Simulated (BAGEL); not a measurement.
# OF2 (oxygen difluoride) at FCI/STO-3G (density fitting with cc-pvqz-jkfit)

Aim: the vertical ionisation energy of OF2 (oxygen difluoride) at FCI/STO-3G (density fitting with cc-pvqz-jkfit), from 2 runs. 

The calculation is run with BAGEL 1.2.2.

2 further runs of the same task are left out: 2 that didn't finish.

**Experimental background.**

Oxygen difluoride, F₂O: measured properties of the free molecule

Oxygen difluoride is a bent molecule of C₂ᵥ symmetry, in which two equal single bonds join the fluorine atoms to a central oxygen that keeps two lone pairs. All values here are for the gas and come from reference works.

Microwave spectroscopy gives an equilibrium O–F distance of 1.4053 Å and an equilibrium F–O–F angle of 103.07° [6]. Another compilation lists 1.42 Å [5], an older value that is too long by about 0.015 Å. The angle hardly changes between compilations: 103.1° for the effective r₀ structure [4] and 103.2° [5].

Because the two fluorine atoms lie close to the axis of least inertia, the molecule is a near-prolate asymmetric top. Its rotational constants in the ground vibrational level are A₀ = 1.961 cm⁻¹, B₀ = 0.363 cm⁻¹ and C₀ = 0.306 cm⁻¹ [4].

Although the bonds are polar, the total dipole moment is small, listed as 0.297 D [7] and 0.30 D [8]. A further entry of 0.2 D [5] is old and coarse, and is too low.

The bonds are weak, and the molecule lies slightly above its elements in enthalpy. The formation enthalpy of the ideal gas at 0 K is 6.40 ± 0.38 kcal/mol [3]. The standard enthalpy of formation is given as 24.7 kJ/mol [1], or about 5.9 kcal/mol; an older compiled value at 298.15 K is 5.5 kcal/mol [2], which is somewhat low. The step from 6.40 to 5.9 kcal/mol is about what the heat contents of the molecule and its elements require between 0 K and room temperature. Zero-point energy matters here: it raises the 0 K formation enthalpy by roughly 0.7 kcal/mol over the static reaction energy, which is more than the quoted uncertainty.

Sources

[1] a printed reference work, on thermochemical data of elements and inorganic compounds
[2] a printed reference work, on heats and free energies of formation, inorganic compounds
[3] a printed reference work, on enthalpies of formation of small gas molecules
[4] a printed reference work, on rotational constants and geometry of small molecules
[5] a printed reference work, on dipole moments and bond data of small molecules
[6] a printed reference work, on gas-phase molecular structures of inorganic molecules
[7] a printed reference work, on dielectric and surface properties of inorganic substances
[8] a printed reference work, on bond lengths and dipole moments of small molecules

This is context; the session makes no direct comparison.

## 1. The system as given

OF2: 3 atoms, total charge 0, spin state singlet. SMILES: `FOF`. Geometry: relaxed at PBE0-D4/def2-TZVP.

Bond lengths: F1–O2 1.381 Å, O2–F3 1.381 Å. Angles: F1–O2–F3 103.9°.

## 2. A single-point energy at FCI/STO-3G (density fitting with cc-pvqz-jkfit)

Contents of calc.json:

```json
{ "bagel": [

{
  "title": "molecule",
  "basis": "sto-3g",
  "df_basis": "cc-pvqz-jkfit",
  "angstrom": true,
  "geometry": [
    { "atom": "F", "xyz": [       0.953290,      -0.339960,       0.488270 ] },
    { "atom": "O", "xyz": [       0.000520,       0.563910,       0.062040 ] },
    { "atom": "F", "xyz": [      -0.953810,      -0.223960,      -0.550310 ] }
  ]
},

{
  "title": "hf"
},

{
  "title": "fci",
  "nstate": 1,
  "ncore": 3
}

]}
```

Started as:

```console
$ BAGEL_NUM_THREADS=1 BAGEL calc.json > calc.out
```

The program printed:

```text
* using 1 threads per process

  ===============================================================
  ===============================================================

  *** Geometry ***

  { "atom" : "F", "xyz" : [      1.801457,     -0.642431,      0.922697 ] },
  { "atom" : "O", "xyz" : [      0.000983,      1.065635,      0.117239 ] },
  { "atom" : "F", "xyz" : [     -1.802440,     -0.423223,     -1.039935 ] },

  Number of auxiliary basis functions:      318

  Since a DF basis is specified, we compute 2- and 3-index integrals:
    o Being stored without compression. Storage requirement is 0.001 GB

  Number of basis functions:       15
  Number of electrons      :       26

    * METHOD: MOLECULE                             0.06

  *** RHF ***

  === Nuclear Repulsion ===
    74.8993263290

      * DIIS with orbital gradients will be used.

  === RHF iteration (sto-3g) ===
      0       -269.73098789          0.03329253           0.00
      1       -269.78991424          0.01096503           0.00
      2       -269.79560257          0.00177470           0.00
      3       -269.79600711          0.00027310           0.00
      4       -269.79601653          0.00006639           0.00
      5       -269.79601719          0.00001202           0.00
      6       -269.79601720          0.00000089           0.00
      7       -269.79601720          0.00000028           0.00
      8       -269.79601720          0.00000010           0.00
      9       -269.79601720          0.00000001           0.00
    * SCF iteration converged.

    * Permanent dipole moment:
           (    0.000076,     0.085101,     0.009361) a.u.

    * METHOD: HF                                   0.05

  ---------------------------
        FCI calculation
  ---------------------------

  Performs exactly the same way as Knowles & Handy 1984 CPL

  o alpha-beta strings
      length:           132
  o size of the space
      determinant space:  4356
      spin-adapted space: 1716

  o single displacement lists (alpha)
      length:          1980
  o single displacement lists (beta)
      length:          1980

     guess   0:   closed 1111111111..         open ............

  === FCI iteration ===

      0  0      -269.79601720     6.67e-03      0.01
      1  0      -269.90779673     2.39e-03      0.01
      2  0      -269.91868428     9.60e-04      0.01
      3  0      -269.91993906     4.54e-04      0.01
      4  0      -269.92024513     1.55e-04      0.01
      5  0      -269.92029624     7.91e-05      0.01
      6  0      -269.92030810     4.07e-05      0.01
      7  0      -269.92031022     2.07e-05      0.01
      8  0      -269.92031101     9.32e-06      0.01
      9  0      -269.92031117     5.12e-06      0.01
     10  0      -269.92031120     1.67e-06      0.01
     11  0      -269.92031121     5.89e-07      0.01
     12  0      -269.92031121     2.51e-07      0.01
     13  0      -269.92031121     1.19e-07      0.01
     14  0      -269.92031121     4.60e-08      0.01
     15  0      -269.92031121     1.86e-08      0.01
     16  0      -269.92031121     8.89e-09      0.01
     17  0      -269.92031121     4.06e-09      0.01
     18  0      -269.92031121     2.43e-09      0.01
     19  0      -269.92031121     1.24e-09      0.01
    ** throwing out 1 trial vectors **
     20  0      -269.92031121     4.51e-10      0.01
    ** throwing out 1 trial vectors **
     21  0      -269.92031121     1.94e-10      0.01
    ** throwing out 1 trial vectors **
     22  0 *    -269.92031121     8.16e-11      0.01

     * ci vector, state   0, <S^2> = -0.0000
       2222222222..     0.9542415248
       2222.22222.2    -0.0914045528
       22222222.2.2    -0.0731422315
       22222222.22.    -0.0675753209
       2222b222a2ba    -0.0664729629
       2222a222b2ab    -0.0664729629
       2222b222a2ab    -0.0598268516
       2222a222b2ba    -0.0598268516
       2222222.222.    -0.0541350771

    * METHOD: FCI                                  0.18

  ===============================================================
```

Wall time 0.44 s (1 thread of Arm Neoverse V2, shared host).

## 3. The doublet cation, same level

Contents of input.json:

```json
{ "bagel" : [

{
  "title" : "molecule",
  "basis" : "sto-3g",
  "df_basis" : "cc-pvqz-jkfit",
  "angstrom" : "true",
  "geometry" : [
    { "atom" : "F", "xyz" : [    0.953290,   -0.339960,    0.488270 ] },
    { "atom" : "O", "xyz" : [    0.000520,    0.563910,    0.062040 ] },
    { "atom" : "F", "xyz" : [   -0.953810,   -0.223960,   -0.550310 ] }
  ]
},
{ "title" : "hf", "charge" : 2 },
{ "title" : "fci", "nstate" : 1, "charge" : 1, "ncore" : 3, "nspin" : 1 }

]}
```

Started as:

```console
$ BAGEL_NUM_THREADS=1 BAGEL input.json > input.out
```

The program printed:

```text
* using 1 threads per process

  ===============================================================
  ===============================================================

  *** Geometry ***

  { "atom" : "F", "xyz" : [      1.801457,     -0.642431,      0.922697 ] },
  { "atom" : "O", "xyz" : [      0.000983,      1.065635,      0.117239 ] },
  { "atom" : "F", "xyz" : [     -1.802440,     -0.423223,     -1.039935 ] },

  Number of auxiliary basis functions:      318

  Since a DF basis is specified, we compute 2- and 3-index integrals:
    o Being stored without compression. Storage requirement is 0.001 GB

  Number of basis functions:       15
  Number of electrons      :       26

    * METHOD: MOLECULE                             0.06

  *** RHF ***

  === Nuclear Repulsion ===
    74.8993263290

      * DIIS with orbital gradients will be used.

  === RHF iteration (sto-3g) ===
      0       -268.02556554          0.10344754           0.00
      1       -267.92814472          0.11248821           0.00
      2       -268.46719758          0.00831242           0.00
      3       -268.47516450          0.00504102           0.00
      4       -268.48265447          0.00320047           0.00
      5       -268.48628039          0.00063884           0.00
      6       -268.48629724          0.00026447           0.00
      7       -268.48631912          0.00010379           0.00
      8       -268.48631977          0.00007639           0.00
      9       -268.48632049          0.00001825           0.00
     10       -268.48632058          0.00000730           0.00
     11       -268.48632060          0.00000189           0.00
     12       -268.48632060          0.00000058           0.00
     13       -268.48632060          0.00000009           0.00
     14       -268.48632060          0.00000003           0.00
     15       -268.48632060          0.00000002           0.00
     16       -268.48632060          0.00000001           0.00
     17       -268.48632060          0.00000000           0.00
    * SCF iteration converged.

    * Permanent dipole moment:
           (   -0.000180,    -0.194718,    -0.021422) a.u.

    * METHOD: HF                                   0.07

  ---------------------------
        FCI calculation
  ---------------------------

  Performs exactly the same way as Knowles & Handy 1984 CPL

  o alpha-beta strings
      length:           286
  o size of the space
      determinant space:  14520
      spin-adapted space: 8580

  o single displacement lists (alpha)
      length:          1980
  o single displacement lists (beta)
      length:          7920

     guess   0:   closed 111111111...         open .........1..

  === FCI iteration ===

      0  0      -269.38305246     4.84e-03      0.02
      1  0      -269.55722000     2.43e-03      0.02
      2  0      -269.60047827     1.04e-03      0.02
      3  0      -269.60963125     7.33e-04      0.02
      4  0      -269.61312075     6.61e-04      0.02
      5  0      -269.61590280     4.83e-04      0.02
      6  0      -269.61704064     3.01e-04      0.02
      7  0      -269.61766271     1.69e-04      0.02
      8  0      -269.61783553     9.24e-05      0.02
      9  0      -269.61787381     4.71e-05      0.02
     10  0      -269.61788626     2.57e-05      0.02
     11  0      -269.61788998     1.53e-05      0.02
     12  0      -269.61789138     8.90e-06      0.02
     13  0      -269.61789180     5.22e-06      0.02
     14  0      -269.61789194     2.65e-06      0.02
     15  0      -269.61789197     1.40e-06      0.02
     16  0      -269.61789198     1.05e-06      0.02
     17  0      -269.61789199     6.46e-07      0.02
     18  0      -269.61789199     3.66e-07      0.02
     19  0      -269.61789199     2.03e-07      0.02
    ** throwing out 1 trial vectors **
     20  0      -269.61789199     1.14e-07      0.02
    ** throwing out 1 trial vectors **
     21  0      -269.61789199     6.18e-08      0.02
    ** throwing out 1 trial vectors **
     22  0      -269.61789199     2.85e-08      0.02
    ** throwing out 1 trial vectors **
     23  0      -269.61789199     1.63e-08      0.02
    ** throwing out 1 trial vectors **
     24  0      -269.61789199     9.48e-09      0.02
    ** throwing out 1 trial vectors **
     25  0      -269.61789199     5.60e-09      0.02
    ** throwing out 1 trial vectors **
     26  0      -269.61789199     3.33e-09      0.02
    ** throwing out 1 trial vectors **
     27  0      -269.61789199     2.05e-09      0.02
    ** throwing out 1 trial vectors **
     28  0      -269.61789199     1.09e-09      0.03
    ** throwing out 1 trial vectors **
     29  0      -269.61789199     6.08e-10      0.03
    ** throwing out 1 trial vectors **
     30  0      -269.61789199     3.77e-10      0.03
    ** throwing out 1 trial vectors **
     31  0      -269.61789199     2.69e-10      0.03
    ** throwing out 1 trial vectors **
     32  0      -269.61789199     2.06e-10      0.03
    ** throwing out 1 trial vectors **
     33  0      -269.61789199     1.66e-10      0.03
    ** throwing out 1 trial vectors **
     34  0      -269.61789199     1.45e-10      0.03
    ** throwing out 1 trial vectors **
     35  0 *    -269.61789199     9.17e-11      0.02

     * ci vector, state   0, <S^2> = 0.7500
       222222222a..     0.8744331775
       2222222a2ab.    -0.1438816361
       2222222b2aa.     0.1348102496
       2222a2222a.b    -0.1100611717
       2222ba2222.a    -0.0901274089
       222a22222ab.     0.0895198227
       22222a2b22a.    -0.0843223044
       22222a2222..    -0.0828353530
       222222a22a.b     0.0820543124
       2222b2222a.a     0.0804092598
       2222222ba2.a     0.0796491625
       2222.2222a.2     0.0771850796
       222b2a2222a.     0.0761996640
       222b22222aa.    -0.0744350372
       2222aa2222.b     0.0717838602
       222222b2a2a.    -0.0710830456
       222222b22a.a    -0.0703480792
       22222a2a22b.    -0.0675011821
       2222222aa2.b    -0.0654030008
       222a2a2222b.    -0.0625739190
       2222b222a2a.     0.0609671127
       222222a2a2b.     0.0601945910
       2222222.2a.2     0.0595222103
       2222a222a2b.    -0.0536183634
       222222.22a2.     0.0514061675

    * METHOD: FCI                                  0.89

  ===============================================================
```

Wall time 1.2 s (1 thread of Arm Neoverse V2, shared host).

## 4. Outcome

At FCI/STO-3G (density fitting with cc-pvqz-jkfit), 3 core orbitals frozen:

| quantity | value |
| --- | --- |
| singlet OF2: total energy | -269.92031 Eh |
| doublet cation: total energy | -269.61789 Eh |
| vertical ionisation energy (to the doublet cation) | 8.229 eV |

**Reading.** Removing an electron at fixed nuclei costs 8.23 eV (190 kcal/mol). In a minimal basis such a difference can be off by several eV, whatever the method.
